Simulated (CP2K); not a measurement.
**One shape, several levels: C2HF3 (trifluoroethylene)**

We compute a comparison of 3 runs (PBE/TZV2P-MOLOPT-PBE-GTH, r2SCAN/TZV2P-MOLOPT-SCAN-GTH, revPBE-D3(BJ)/TZV2P-MOLOPT-PBE-GTH) of C2HF3 (trifluoroethylene). 

The results are computed with CP2K 2026.2.

1 further run of the same task is left out (set aside as unsound or not needed).

**What is known from experiment.**

A reference work gives 0 K onsets for three dissociative photoionization channels of the gas. Formation of CHF₂⁺ + CF begins at 13.856 ± 0.007 eV, of CF⁺ + CHF₂ at 14.16 ± 0.03 eV, and of CHF⁺ + CF₂ at 14.54 ± 0.02 eV [1]. The first two channels give the same pair of fragments, which requires an atom to migrate between the carbons before the C–C bond breaks, and differ only in which fragment carries the charge, so their separation of 0.30 eV is the amount by which the ionisation energy of CF exceeds that of CHF₂. All three onsets include zero-point energy. The fragments hold less of it than the parent molecule, which places the onsets below purely electronic reaction energies by roughly 0.1–0.3 eV, more than the quoted uncertainties.

The gas-phase enthalpy of formation derived from photoionization onsets is −494.6 ± 4.8 kJ/mol at 0 K and −499.9 ± 4.8 kJ/mol at 298 K [1]. These are one determination expressed at two temperatures, not two independent results.

Reference works also give a first ionisation potential of 10.14 eV [2] and a proton affinity of 699.4 kJ/mol [3], the latter being the enthalpy released when the molecule takes up a proton.

For the magnitude of the electric dipole moment, two reference works give 1.32 D [4] and 1.40 D [5], a difference of 0.08 D, or about 6%. The higher value carries a lower accuracy grade in its source.

Sources

[1] a printed reference work, on dissociative photoionization thermochemistry of fluorinated ethenes
[2] a printed reference work, on ionization potentials of molecular species
[3] a printed reference work, on gas-phase proton affinities of small molecules
[4] a printed reference work, on electric dipole moments of small molecules
[5] a printed reference work, on selected electric dipole moments of small molecules

This is context; the session makes no direct comparison.

### Step 1. The structure to begin with

The species is C2HF3 (6 atoms), meant as a singlet with charge 0. As SMILES, `FC=C(F)F`. Geometry: relaxed at PBE0-D4/def2-TZVP.

Bond lengths: F1–C2 1.332 Å, C2–C3 1.320 Å, C3–F4 1.308 Å, C3–F5 1.312 Å, C2–H6 1.080 Å. Angles: F1–C2–C3 120.8°, C2–C3–F4 125.2°, C2–C3–F5 122.9°, F4–C3–F5 111.9°, F1–C2–H6 116.4°, C3–C2–H6 122.8°.

### Step 2. The energy at PBE/TZV2P-MOLOPT-PBE-GTH (core potential) (run 1)

Contents of molecule.xyz:

```xyz
6

F     -0.886000    -0.775600     1.311900
C     -0.353300     0.181600     0.553600
C      0.342700    -0.121300    -0.526600
F      0.577800    -1.334100    -0.955300
F      0.885500     0.787000    -1.303100
H     -0.524600     1.198400     0.873400
```

Contents of qs.inp:

```
&FORCE_EVAL
   METHOD QS
   &DFT
      BASIS_SET_FILE_NAME BASIS_MOLOPT_UZH
      POTENTIAL_FILE_NAME POTENTIAL_UZH
      &QS
         METHOD GPW
         EPS_DEFAULT 1.0E-10
      &END QS
      ! real-space grids
      &MGRID
         CUTOFF 400
         REL_CUTOFF 50
         NGRIDS 4
      &END MGRID
      &POISSON
         PERIODIC NONE
         POISSON_SOLVER MULTIPOLE
      &END POISSON
      &SCF
         SCF_GUESS ATOMIC
         EPS_SCF 1.0E-06
         MAX_SCF 100
         ADDED_MOS 10
         &DIAGONALIZATION
            ALGORITHM STANDARD
         &END DIAGONALIZATION
         &MIXING
            METHOD DIRECT_P_MIXING
            ALPHA 0.4
         &END MIXING
      &END SCF
      &XC
         &XC_FUNCTIONAL PBE
         &END XC_FUNCTIONAL
      &END XC
      ! extra output
      &PRINT
         &MOMENTS
            PERIODIC F
            REFERENCE COM
            MAX_MOMENT 1
         &END MOMENTS
         &MO ON
            ENERGIES T
            OCCUPATION_NUMBERS T
            NDIGITS 6
            &EACH
               QS_SCF 0
            &END EACH
            ADD_LAST NUMERIC
         &END MO
         &HIRSHFELD OFF
         &END HIRSHFELD
      &END PRINT
   &END DFT
   ! structure
   &SUBSYS
      &CELL
         ABC 8.8 9.5 9.6
         PERIODIC NONE
      &END CELL
      &TOPOLOGY
         COORD_FILE_NAME molecule.xyz
         COORD_FILE_FORMAT XYZ
         &CENTER_COORDINATES
         &END CENTER_COORDINATES
      &END TOPOLOGY
      &KIND F
         BASIS_SET TZV2P-MOLOPT-PBE-GTH-q7
         POTENTIAL GTH-PBE-q7
      &END KIND
      &KIND C
         BASIS_SET TZV2P-MOLOPT-PBE-GTH-q4
         POTENTIAL GTH-PBE-q4
      &END KIND
      &KIND H
         BASIS_SET TZV2P-MOLOPT-PBE-GTH-q1
         POTENTIAL GTH-PBE-q1
      &END KIND
   &END SUBSYS
&END FORCE_EVAL
&GLOBAL
   PROJECT qs
   RUN_TYPE ENERGY
   PRINT_LEVEL MEDIUM
&END GLOBAL
```

Started as:

```console
$ OMP_NUM_THREADS=1 cp2k.psmp -i qs.inp > qs.out 2>&1
```

What it wrote:

```text
CP2K| version string:                                       CP2K version 2026.2
[...]
 GLOBAL| Method name                                                        CP2K
[...]
 GLOBAL| Run type                                                         ENERGY
[...]
 DFT| Spin restricted Kohn-Sham (RKS) calculation                            RKS
 DFT| Multiplicity                                                             1
[...]
 DFT| Charge                                                                   0
[...]
 FUNCTIONAL| PBE:
 QS| Method:                                                                 GPW
[...]
 QS| Density cutoff [a.u.]:                                                200.0
[...]
 QS| Relative density cutoff [a.u.]:                                        25.0
[...]
                             - Atoms:                                          6
[...]
                             - Spherical basis functions:                    159
[...]
 Number of electrons:                                                         30
[...]
     1 P_Mix/Diag. 0.40E+00    0.9     0.79580873       -84.7054155436 -8.47E+01
[...]
    15 DIIS/Diag.  0.56E-06    0.9     0.00000051       -84.6469585335 -4.22E-12
  *** SCF run converged in    15 steps ***
[...]
  Overlap energy of the core charge distribution:               0.00000164993228
  Self energy of the core charge distribution:               -221.12957424554932
  Core Hamiltonian energy:                                     63.28152508496346
  Hartree energy:                                              91.00584930333797
  Exchange-correlation energy:                                -17.80476032615937
  Total energy:                                               -84.64695853347500
[...]
 ENERGY| Total FORCE_EVAL ( QS ) energy [hartree]            -84.646958533475001
[...]
```

Run time: 15 s. Hardware: 1 thread of Arm Neoverse V1, shared host; peak memory 0.67 GiB.

### Step 3. A single-point energy at r2SCAN/TZV2P-MOLOPT-SCAN-GTH (core potential) (run 2)

Contents of mol.inp:

```
&GLOBAL
    PROJECT_NAME mol
    RUN_TYPE ENERGY
    PRINT_LEVEL MEDIUM
&END GLOBAL

&FORCE_EVAL
    METHOD QUICKSTEP
    &DFT
        BASIS_SET_FILE_NAME BASIS_MOLOPT_UZH
        POTENTIAL_FILE_NAME POTENTIAL_UZH
        &QS
            METHOD GPW
            EPS_DEFAULT 1.0E-10
        &END QS
        &MGRID
            CUTOFF 550
            REL_CUTOFF 50
            NGRIDS 4
        &END MGRID
        &POISSON
            PERIODIC NONE
            POISSON_SOLVER MULTIPOLE
        &END POISSON
        &SCF
            SCF_GUESS ATOMIC
            EPS_SCF 1.0E-06
            MAX_SCF 150
            ADDED_MOS 10
            &DIAGONALIZATION
                ALGORITHM STANDARD
            &END DIAGONALIZATION
            &MIXING
                METHOD PULAY_MIXING
                ALPHA 0.2
                NBUFFER 4
            &END MIXING
        &END SCF
        &XC
            &XC_FUNCTIONAL
                &MGGA_X_R2SCAN
                &END MGGA_X_R2SCAN
                &MGGA_C_R2SCAN
                &END MGGA_C_R2SCAN
            &END XC_FUNCTIONAL
        &END XC
        &PRINT
            &MOMENTS
                PERIODIC F
                REFERENCE COM
                MAX_MOMENT 1
            &END MOMENTS
            &MO ON
                ENERGIES T
                OCCUPATION_NUMBERS T
                NDIGITS 6
                &EACH
                    QS_SCF 0
                &END EACH
                ADD_LAST NUMERIC
            &END MO
            &HIRSHFELD OFF
            &END HIRSHFELD
        &END PRINT
    &END DFT
    &SUBSYS
        &CELL
            ABC 8.8 9.5 9.6
            PERIODIC NONE
        &END CELL
        &COORD
            F     -0.886000    -0.775600     1.311900
            C     -0.353300     0.181600     0.553600
            C      0.342700    -0.121300    -0.526600
            F      0.577800    -1.334100    -0.955300
            F      0.885500     0.787000    -1.303100
            H     -0.524600     1.198400     0.873400
        &END COORD
        &TOPOLOGY
            &CENTER_COORDINATES
            &END CENTER_COORDINATES
        &END TOPOLOGY
        &KIND F
            BASIS_SET TZV2P-MOLOPT-SCAN-GTH-q7
            POTENTIAL GTH-SCAN-q7
        &END KIND
        &KIND C
            BASIS_SET TZV2P-MOLOPT-SCAN-GTH-q4
            POTENTIAL GTH-SCAN-q4
        &END KIND
        &KIND H
            BASIS_SET TZV2P-MOLOPT-SCAN-GTH-q1
            POTENTIAL GTH-SCAN-q1
        &END KIND
    &END SUBSYS
&END FORCE_EVAL
```

Started as:

```console
$ OMP_NUM_THREADS=1 cp2k.psmp mol.inp > mol.out
```

What it wrote:

```text
CP2K| version string:                                       CP2K version 2026.2
[...]
 GLOBAL| Method name                                                        CP2K
[...]
 GLOBAL| Run type                                                         ENERGY
[...]
 DFT| Spin restricted Kohn-Sham (RKS) calculation                            RKS
 DFT| Multiplicity                                                             1
[...]
 DFT| Charge                                                                   0
[...]
 FUNCTIONAL| MGGA_X_R2SCAN:
[...]
 FUNCTIONAL| MGGA_C_R2SCAN:
[...]
 QS| Method:                                                                 GPW
[...]
 QS| Density cutoff [a.u.]:                                                275.0
[...]
 QS| Relative density cutoff [a.u.]:                                        25.0
[...]
                             - Atoms:                                          6
[...]
                             - Spherical basis functions:                    159
[...]
 Number of electrons:                                                         30
[...]
     1 NoMix/Diag. 0.20E+00    2.1     0.92013485       -84.5929049022 -8.46E+01
[...]
    26 Pulay/Diag. 0.20E+00    2.7     0.00000080       -84.5275584428  6.87E-07
  *** SCF run converged in    26 steps ***
[...]
  Overlap energy of the core charge distribution:               0.00000125091377
  Self energy of the core charge distribution:               -222.60571180870207
  Core Hamiltonian energy:                                     63.18687841482332
  Hartree energy:                                              92.66730239137388
  Exchange-correlation energy:                                -17.77602869122519
  Total energy:                                               -84.52755844281627
[...]
 ENERGY| Total FORCE_EVAL ( QS ) energy [hartree]            -84.527558442816272
[...]
```

Wall time 69 s (1 thread of Arm Neoverse V1, shared host); peak memory 1.3 GiB.

### Step 4. The energy at revPBE-D3(BJ)/TZV2P-MOLOPT-PBE-GTH (core potential) (run 3)

Contents of qs.inp:

```
&GLOBAL
 PROJECT_NAME qs
 RUN_TYPE ENERGY
 PRINT_LEVEL MEDIUM
&END GLOBAL

&FORCE_EVAL
 METHOD Quickstep
 &DFT
  BASIS_SET_FILE_NAME BASIS_MOLOPT_UZH
  POTENTIAL_FILE_NAME POTENTIAL_UZH
  &QS
   METHOD GPW
   EPS_DEFAULT 1.0E-10
  &END QS
  &MGRID
   CUTOFF 400
   REL_CUTOFF 50
   NGRIDS 4
  &END MGRID
  &POISSON
   PERIODIC NONE
   POISSON_SOLVER MULTIPOLE
  &END POISSON
  &SCF
   SCF_GUESS ATOMIC
   EPS_SCF 1.0E-06
   MAX_SCF 150
   ADDED_MOS 10
   &DIAGONALIZATION
    ALGORITHM STANDARD
   &END DIAGONALIZATION
   &MIXING
    METHOD BROYDEN_MIXING
    ALPHA 0.4
    NBUFFER 4
   &END MIXING
  &END SCF
  &XC
   &XC_FUNCTIONAL
    &PBE
     PARAMETRIZATION REVPBE
    &END PBE
   &END XC_FUNCTIONAL
   &VDW_POTENTIAL
    POTENTIAL_TYPE PAIR_POTENTIAL
    &PAIR_POTENTIAL
     TYPE DFTD3(BJ)
     PARAMETER_FILE_NAME dftd3.dat
     REFERENCE_FUNCTIONAL revPBE
     R_CUTOFF 15
    &END PAIR_POTENTIAL
   &END VDW_POTENTIAL
  &END XC
  &PRINT
   &MOMENTS
    PERIODIC F
    REFERENCE COM
    MAX_MOMENT 1
   &END MOMENTS
   &MO ON
    ENERGIES T
    OCCUPATION_NUMBERS T
    NDIGITS 6
    &EACH
     QS_SCF 0
    &END EACH
    ADD_LAST NUMERIC
   &END MO
   &HIRSHFELD OFF
   &END HIRSHFELD
  &END PRINT
 &END DFT
 &SUBSYS
  &CELL
   ABC 8.8 9.5 9.6
   PERIODIC NONE
  &END CELL
  &COORD
   UNIT bohr
   F     -1.6742973    -1.4656716     2.4791317
   C     -0.6676402     0.3431743     1.0461524
   C      0.6476091    -0.2292238    -0.9951298
   F      1.0918838    -2.5210836    -1.8052554
   F      1.6733525     1.4872145    -2.4625021
   H     -0.9913503     2.2646478     1.6504868
  &END COORD
  &TOPOLOGY
   &CENTER_COORDINATES
   &END CENTER_COORDINATES
  &END TOPOLOGY
  &KIND F
   BASIS_SET TZV2P-MOLOPT-PBE-GTH-q7
   POTENTIAL GTH-PBE-q7
  &END KIND
  &KIND C
   BASIS_SET TZV2P-MOLOPT-PBE-GTH-q4
   POTENTIAL GTH-PBE-q4
  &END KIND
  &KIND H
   BASIS_SET TZV2P-MOLOPT-PBE-GTH-q1
   POTENTIAL GTH-PBE-q1
  &END KIND
 &END SUBSYS
&END FORCE_EVAL
```

Started as:

```console
$ OMP_NUM_THREADS=1 cp2k.psmp -i qs.inp > qs.out 2>&1
```

What it wrote:

```text
CP2K| version string:                                       CP2K version 2026.2
[...]
 GLOBAL| Method name                                                        CP2K
[...]
 GLOBAL| Run type                                                         ENERGY
[...]
 DFT| Spin restricted Kohn-Sham (RKS) calculation                            RKS
 DFT| Multiplicity                                                             1
[...]
 DFT| Charge                                                                   0
[...]
 FUNCTIONAL| PBE:
[...]
 QS| Method:                                                                 GPW
[...]
 QS| Density cutoff [a.u.]:                                                200.0
[...]
 QS| Relative density cutoff [a.u.]:                                        25.0
[...]
                             - Atoms:                                          6
[...]
                             - Spherical basis functions:                    159
[...]
 Number of electrons:                                                         30
[...]
     1 NoMix/Diag. 0.40E+00    0.9     0.79170259       -84.7859977019 -8.48E+01
[...]
  *** SCF run converged in    21 steps ***
[...]
  Overlap energy of the core charge distribution:               0.00000164993260
  Self energy of the core charge distribution:               -221.12957424554932
  Core Hamiltonian energy:                                     63.38616717491482
  Hartree energy:                                              90.92271042590082
  Exchange-correlation energy:                                -17.90647223705765
  Dispersion energy:                                           -0.00756379284459
  Total energy:                                               -84.73473102470332
[...]
 ENERGY| Total FORCE_EVAL ( QS ) energy [hartree]            -84.734731024703322
[...]
```

It took 23 s on 1 thread of Arm Neoverse V1, shared host; peak memory 0.98 GiB.

### Step 5. All runs side by side

```csv
run,level,core potential,iteration cap,energy (Eh),dipole moment (D),HOMO energy (eV),LUMO energy (eV),wall time
1,PBE/TZV2P-MOLOPT-PBE-GTH (core potential),GTH-PBE,100,-84.646959,1.13,-6.21,-0.55,15 s
2,r2SCAN/TZV2P-MOLOPT-SCAN-GTH (core potential),GTH-SCAN,150,-84.527558,1.15,-6.42,-0.24,69 s
3,revPBE-D3(BJ)/TZV2P-MOLOPT-PBE-GTH (core potential),GTH-PBE,150,-84.734731,1.12,-6.15,-0.49,23 s
```

### Step 6. Results

| quantity | value |
| --- | --- |
| run 3: total energy | -84.73473 Eh |
| run 3: dipole moment | 1.12 D |
| run 3: HOMO energy | -6.15 eV |
| run 3: LUMO energy | -0.49 eV |
| run 3: HOMO–LUMO gap | 5.66 eV |
| run 3: dispersion energy | -19.86 kJ/mol |

What this shows: The dipole moment (its size) runs from 1.12 D (revPBE-D3(BJ)/TZV2P-MOLOPT-PBE-GTH) to 1.15 D (r2SCAN/TZV2P-MOLOPT-SCAN-GTH). The two ends differ in method and basis. The HOMO–LUMO gap runs from 5.65 eV (PBE/TZV2P-MOLOPT-PBE-GTH) to 6.18 eV (r2SCAN/TZV2P-MOLOPT-SCAN-GTH). Totals of different functionals can't be ranked against each other. All runs together took 1.8 min, the longest 69 s.
